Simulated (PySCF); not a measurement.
**HF/STO-3G run of RbF (SMILES [F][Rb])**

Aim: the vertical singlet–triplet gap of RbF at HF/STO-3G, from 2 runs. Input form: a Python script.

The calculation is run with PySCF 2.14.0.

6 further runs of the same task are left out: 6 set aside as unsound or not needed.

**What is known from experiment.**

Rubidium fluoride, RbF, as a free gas-phase molecule

The free RbF molecule is a strongly ionic diatomic, close to Rb⁺F⁻, with a compiled equilibrium bond length Re of 227.0 pm [1]. As an equilibrium distance, this compares directly with the minimum of a calculated potential curve.

The charge separation shows in the electric dipole moment, given in reference works as 28.53 × 10⁻³⁰ C m [1] and 8.55 D [2], which are the same within rounding.

The stretching frequency is 373.3 cm⁻¹ [1]. The source calls it the fundamental, but it is probably the harmonic constant ωe, which compares directly with the harmonic frequency of a static calculation. The true fundamental would then lie roughly 4 cm⁻¹ lower, because of anharmonicity.

For breaking the bond, the compiled energies differ. One is 485 kJ/mol, given as De for dissociation to neutral atoms [1]; the others are 119.5 kcal/mol [4] and 120 kcal/mol [3], some 15 to 17 kJ/mol higher. The zero-point energy of the molecule, about 2 kJ/mol, cannot explain that gap, since it would make De the higher value, not the lower.

The enthalpy of formation of the gas from the elements is −77.7 kcal/mol at 298.15 K, an old compiled value [5]. Combined with the well-known formation enthalpies of the gaseous atoms, it implies a bond energy closer to the lower of the dissociation energies above.

Sources

[1] a printed reference work, on ionic bonding in gas-phase alkali halide molecules
[2] a printed reference work, on bond lengths and dipole moments of small molecules
[3] a printed reference work, on flame atomization and dissociation of metal compounds
[4] a printed reference work, on bond lengths and energies of heteronuclear diatomics
[5] a printed reference work, on thermodynamic tables of gaseous halides and elements

The runs below aren't set against these values.

**1. The structure to begin with**

The species is RbF (2 atoms), meant as a singlet with charge 0. As SMILES, `[F][Rb]`. The coordinates come from a PBE0-D4/def2-TZVP relaxation.

Bond lengths: F1–Rb2 2.340 Å.

**2. The energy at HF/STO-3G**

The input, run.py:

```python
from pyscf import gto, scf

system = gto.Mole()
system.atom = '''
F    0.000000   0.000000  -0.070970
Rb   0.000000   0.000000   2.268560
'''
system.basis = 'sto-3g'
system.spin = 0
system.verbose = 3
system.max_memory = 1860
system.build()

calc0 = scf.RHF(system)
calc0.conv_tol = 1e-10
calc0.kernel()
if not calc0.converged:
    calc0 = calc0.newton().run(calc0.mo_coeff, calc0.mo_occ)

e_tot = calc0.e_tot
print('Final energy', e_tot)
```

Launch:

```
$ OMP_NUM_THREADS=1 python run.py
```

Output:

```text
converged SCF energy = -3005.60886993717
Final energy -3005.6088699371653
```

It took 0.48 s on 1 thread of Arm Neoverse V2, shared host; peak memory 0.12 GiB.

**3. The triplet, same level**

The input, input.xyz:

```xyz
2
FRb
F      0.000000     0.000000    -0.070970
Rb     0.000000     0.000000     2.268560
```

The input, job.py:

```python
from pyscf import gto, scf

mol = gto.M(
    atom='input.xyz',
    charge=0,
    verbose=3,
    basis='sto-3g',
    spin=2,
    max_memory=1860,
)

myscf = scf.UHF(mol)
myscf.conv_tol = 1e-10
myscf.kernel()
if not myscf.converged:
    myscf = myscf.newton().run(myscf.mo_coeff, myscf.mo_occ)

e_tot = myscf.e_tot
print('E(%s) = %.9f' % ('HF', e_tot))
```

Launch:

```
$ OMP_NUM_THREADS=1 python job.py
```

Output:

```text
WARN: HOMO 0.0128643444730924 >= LUMO -0.690181377627944

converged SCF energy = -3005.55799589902  <S^2> = 2.0007595  2S+1 = 3.0005063
E(HF) = -3005.557995899
```

Run time: 0.5 s. Hardware: 1 thread of Arm Neoverse V2, shared host; peak memory 0.12 GiB.

**4. Results**

Level: HF/STO-3G.

```
                                        quantity           value
                           singlet: total energy  -3005.60887 Eh
                          singlet: dipole moment          7.46 D
                            singlet: HOMO energy        -1.98 eV
                            singlet: LUMO energy         8.26 eV
                          singlet: HOMO–LUMO gap        10.25 eV
                           triplet: total energy  -3005.55800 Eh
                          triplet: dipole moment          1.22 D
                                   triplet: ⟨S²⟩           2.001
vertical energy of the triplet above the singlet        1.384 eV
```

What this shows: At this shape the triplet lies 1.38 eV (32 kcal/mol) above the singlet. In a minimal basis such a difference can be off by several eV, whatever the method. Relativity is left out (singlet) although the molecule holds a heavy atom. Relativity is left out (triplet) although the molecule holds a heavy atom.
